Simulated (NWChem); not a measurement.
# As2 (SMILES [As]#[As]): PBE0/def2-TZVPPD

Aim: the vertical electron affinity of As2 at PBE0/def2-TZVPPD, from 2 runs. 

Program for the calculation: NWChem 7.3.0.

7 further runs of the same task are left out: 7 set aside as unsound or not needed.

**Experimental background.**

The values describe the free arsenic dimer and come from reference works. For the ground state, X ¹Σg⁺, the compiled equilibrium bond length is 2.103 Å [1] and the compiled harmonic frequency ωe is 429.6 cm⁻¹ [1]. Both refer to the minimum of the potential curve, so a computed bond length and harmonic frequency can be set directly beside them.

The dissociation energy is given as 3.96 eV [1], 91 kcal/mol [3] and 91.6 kcal/mol [4], the last being an old compiled value. The three agree to within 1 kcal/mol, but reference works often draw on the same measurements, so this need not be independent confirmation. The energy is that of breaking the whole triple bond, and the separated atoms have to be computed in their spin-polarised quartet ground state.

The first ionisation potential is compiled as 9.69 eV [2]. It is a difference in total energy between cation and molecule, not an orbital energy.

The enthalpy of formation of the gas from the elements is listed as 53.30 kcal/mol at 0 K [5] and 53.1 kcal/mol at 298.15 K [5]. These are old values and later evaluations are lower, so neither is a sound benchmark. The comparison would also test the description of solid arsenic, the reference state, as much as that of the molecule.

Sources

[1] a printed reference work, on molecular orbitals and spectroscopic parameters of dimers
[2] a printed reference work, on ionic radii, ionisation potentials and electron affinities
[3] a printed reference work, on polar covalent bond energies of small molecules
[4] a printed reference work, on covalent bond energies and electronegativity of elements
[5] a printed reference work, on standard thermochemical data for arsenic and barium compounds

This is context; the session makes no direct comparison.

### Step 1. Starting point

The species is As2 (2 atoms), meant as a singlet with charge 0. SMILES: `[As]#[As]`. The shape is that of a PBE0-D4/def2-TZVP optimisation.

Bond lengths: As1–As2 2.089 Å.

### Step 2. Energy and gradient at PBE0/def2-TZVPPD

The input, as2.nw:

```
START as2
TITLE "As2"
memory total 2200 mb

GEOMETRY noautosym nocenter noautoz
  As    0.000000    0.000000    0.002480
  As    0.000000    0.000000    2.091490
END

BASIS "ao basis" spherical bse
  * library def2-TZVPPD
END

DFT
  xc pbe0
  mult 1
  grid fine
  convergence energy 1e-08
  iterations 100
  mulliken
END

TASK dft gradient
```

Launch:

```
$ nwchem as2.nw > as2.out
```

Output:

```text
Northwest Computational Chemistry Package (NWChem) 7.3.0
             --------------------------------------------------------

           Job information
           ---------------

    nwchem branch   = 7.3.0
    use scalapack   = T
    input           = as2.nw
    prefix          = as2.
    data base       = ./as2.db
    status          = startup
    nproc           =        1

           Memory information
           ------------------

    heap     =     72089598 doubles =      550.0 Mbytes
    stack    =     72089595 doubles =      550.0 Mbytes
    global   =    144179200 doubles =     1100.0 Mbytes (distinct from heap & stack)
    total    =    288358393 doubles =     2200.0 Mbytes
    verify   = yes
    hardfail = no

           Directory information
           ---------------------

  0 permanent = .
  0 scratch   = .

                                NWChem Input Module
                                -------------------

                                        As2
                                        ---

 Scaling coordinates for geometry "geometry" by  1.889725989
 (inverse scale =  0.529177249)

                             Geometry "geometry" -> ""
                             -------------------------

 Output coordinates in angstroms (scale by  1.889725989 to convert to a.u.)

  No.       Tag          Charge          X              Y              Z
 ---- ---------------- ---------- -------------- -------------- --------------
    1 As                  33.0000     0.00000000     0.00000000     0.00248000
    2 As                  33.0000     0.00000000     0.00000000     2.09149000

      Atomic Mass
      -----------

      As                74.921600

 Effective nuclear repulsion energy (a.u.)     275.8598686271

            Nuclear Dipole moment (a.u.)
            ----------------------------
        X                 Y               Z
 ---------------- ---------------- ----------------
     0.0000000000     0.0000000000   130.5819744341

            XYZ format geometry
            -------------------
     2
 geometry
 As                    0.00000000     0.00000000     0.00248000
 As                    0.00000000     0.00000000     2.09149000

 ==============================================================================
                                internuclear distances
 ------------------------------------------------------------------------------
       center one      |      center two      | atomic units |  angstroms
 ------------------------------------------------------------------------------
    2 As               |   1 As               |     3.94766  |     2.08901
 ------------------------------------------------------------------------------
                         number of included internuclear distances:          1
 ==============================================================================

 Summary of "ao basis" -> "" (spherical)
 ------------------------------------------------------------------------------
       Tag                 Description            Shells   Functions and Types
 ---------------- ------------------------------  ------  ---------------------
 *                        def2-TZVPPD                 on all atoms

                                 NWChem DFT Module
                                 -----------------

                                        As2

                      Basis "ao basis" -> "ao basis" (spherical)
                      -----
  [basis functions not shown]

 Summary of "ao basis" -> "ao basis" (spherical)
 ------------------------------------------------------------------------------
       Tag                 Description            Shells   Functions and Types
 ---------------- ------------------------------  ------  ---------------------
 As                       def2-TZVPPD               18       54   7s5p5d1f

 Summary of "ao basis" -> "ao basis" (spherical)
 ------------------------------------------------------------------------------
       Tag                 Description            Shells   Functions and Types
 ---------------- ------------------------------  ------  ---------------------
 As                       def2-TZVPPD               18       54   7s5p5d1f

  Caching 1-el integrals
  itol2e modified to match energy
  convergence criterion.
  tol_rho modified to match energy
  convergence criterion.

            General Information
            -------------------
          SCF calculation type: DFT
          Wavefunction type:  closed shell.
          No. of atoms     :     2
          No. of electrons :    66
           Alpha electrons :    33
            Beta electrons :    33
          Charge           :     0
          Spin multiplicity:     1
          Use of symmetry is: off; symmetry adaption is: off
          Maximum number of iterations: 100
          AO basis - number of functions:   108
                     number of shells:    36
          Convergence on energy requested:  1.00D-08
          Convergence on density requested:  1.00D-05
          Convergence on gradient requested:  5.00D-04

              XC Information
              --------------
                         PBE0 Method XC Functional
                     Hartree-Fock (Exact) Exchange  0.250
          PerdewBurkeErnzerhof Exchange Functional  0.750
            Perdew 1991 LDA Correlation Functional  1.000 local
           PerdewBurkeErnz. Correlation Functional  1.000 non-local

[... 10 lines left out ...]
          Spatial weights used:  Erf1
[... 1 line left out ...]
          Convergence Information
[... 1 line left out ...]
          Convergence aids based upon iterative change in
          total energy or number of iterations.
[... 52 lines left out ...]
   convergence    iter        energy       DeltaE   RMS-Dens  Diis-err    time
[... 9 lines left out ...]
         Total DFT energy =    -4471.217296054186
      One electron energy =    -6779.626377990959
           Coulomb energy =     2198.127646764442
    Exchange-Corr. energy =     -165.578433454756
 Nuclear repulsion energy =      275.859868627087
[... 5 lines left out ...]
                       DFT Final Molecular Orbital Analysis
[... 774 lines left out ...]
     ---------------------------------------------
      Total Density - Mulliken Population Analysis
     ---------------------------------------------

    Atom       Charge   Shell Charges
 -----------   ------   -------------------------------------------------------
    1 As  33    33.00   2.00  2.00  1.17  0.77  1.07  0.89  0.04  5.99  5.76  0.40  1.61  1.21  8.89  1.06  0.06  0.07 -0.01  0.01
    2 As  33    33.00   2.00  2.00  1.17  0.77  1.07  0.89  0.04  5.99  5.76  0.40  1.61  1.21  8.89  1.06  0.06  0.07 -0.01  0.01

     -------------------------------------------
      Total Density - Lowdin Population Analysis
     -------------------------------------------

    Atom       Charge   Shell Charges
 -----------   ------   -------------------------------------------------------
    1 As  33    33.00   2.00  2.00  1.14  0.83  0.74  0.60  0.26  5.97  5.20  1.07  1.41  1.42  8.52  1.22  0.28  0.15  0.18  0.03
    2 As  33    33.00   2.00  2.00  1.14  0.83  0.74  0.60  0.26  5.97  5.20  1.07  1.41  1.42  8.52  1.22  0.28  0.15  0.18  0.03

 center of mass
 --------------
 x =   0.00000000 y =   0.00000000 z =   1.97851476

 moments of inertia (a.u.)
 ------------------
         583.788797868905           0.000000000000           0.000000000000
           0.000000000000         583.788797868905           0.000000000000
           0.000000000000           0.000000000000           0.000000000000

     Multipole analysis of the density
     ---------------------------------

     L   x y z        total         alpha         beta         nuclear
     -   - - -        -----         -----         ----         -------
     0   0 0 0     -0.000000    -33.000000    -33.000000     66.000000

     1   1 0 0     -0.000000     -0.000000     -0.000000      0.000000
[... 8 lines of this table left out ...]
     2   0 0 2    -25.520724   -270.507476   -270.507476    515.494228

            General Information
            -------------------
          SCF calculation type: DFT
          Wavefunction type:  closed shell.
          No. of atoms     :     2
          No. of electrons :    66
           Alpha electrons :    33
            Beta electrons :    33
          Charge           :     0
          Spin multiplicity:     1
          Use of symmetry is: off; symmetry adaption is: off
          Maximum number of iterations: 100
          AO basis - number of functions:   108
                     number of shells:    36
          Convergence on energy requested:  1.00D-08
          Convergence on density requested:  1.00D-05
          Convergence on gradient requested:  5.00D-04

              XC Information
              --------------
                         PBE0 Method XC Functional
                     Hartree-Fock (Exact) Exchange  0.250
          PerdewBurkeErnzerhof Exchange Functional  0.750
            Perdew 1991 LDA Correlation Functional  1.000 local
           PerdewBurkeErnz. Correlation Functional  1.000 non-local

             Grid Information
             ----------------
          Grid used for XC integration:  fine
          Radial quadrature: Mura-Knowles
          Angular quadrature: Lebedev.
          Tag              B.-S. Rad. Rad. Pts. Rad. Cut. Ang. Pts.
          ---              ---------- --------- --------- ---------
          As                  1.15      140          11.0       974
          Grid pruning is: on
          Number of quadrature shells:   280
          Spatial weights used:  Erf1

          Convergence Information
          -----------------------
          Convergence aids based upon iterative change in
          total energy or number of iterations.
          Levelshifting, if invoked, occurs when the
          HOMO/LUMO gap drops below (HL_TOL):  1.00D-02
          DIIS, if invoked, will attempt to extrapolate
          using up to (NFOCK): 10 stored Fock matrices.

                    Damping( 0%)  Levelshifting(0.5)       DIIS
                  --------------- ------------------- ---------------
          dE  on:    start            ASAP                start
          dE off:    2 iters        100 iters           100 iters

      Screening Tolerance Information
      -------------------------------
          Density screening/tol_rho:  1.00D-11
          AO Gaussian exp screening on grid/accAOfunc:  18
          CD Gaussian exp screening on grid/accCDfunc:  20
          XC Gaussian exp screening on grid/accXCfunc:  20
          Schwarz screening/accCoul:  1.00D-09

                            NWChem DFT Gradient Module
                            --------------------------

                                        As2

  charge          =   0.00
  wavefunction    = closed shell

                         DFT ENERGY GRADIENTS

    atom               coordinates                        gradient
                 x          y          z           x          y          z
   1 As      0.000000   0.000000   0.004687   -0.000000  -0.000000  -0.000716
   2 As      0.000000   0.000000   3.952343    0.000000   0.000000   0.000716

                 ----------------------------------------
                 |  Time  |  1-e(secs)   |  2-e(secs)   |
                 ----------------------------------------
                 |  CPU   |       0.01   |       4.91   |
                 ----------------------------------------
                 |  WALL  |       0.01   |       4.91   |
                 ----------------------------------------

 Task  times  cpu:       20.6s     wall:       20.6s
 Total times  cpu:       20.6s     wall:       20.6s
```

Run time: 21 s. Hardware: 1 thread of Intel Xeon 6975P-C (Granite Rapids), shared host; peak memory 0.13 GiB.

[end of part 1 of 2]
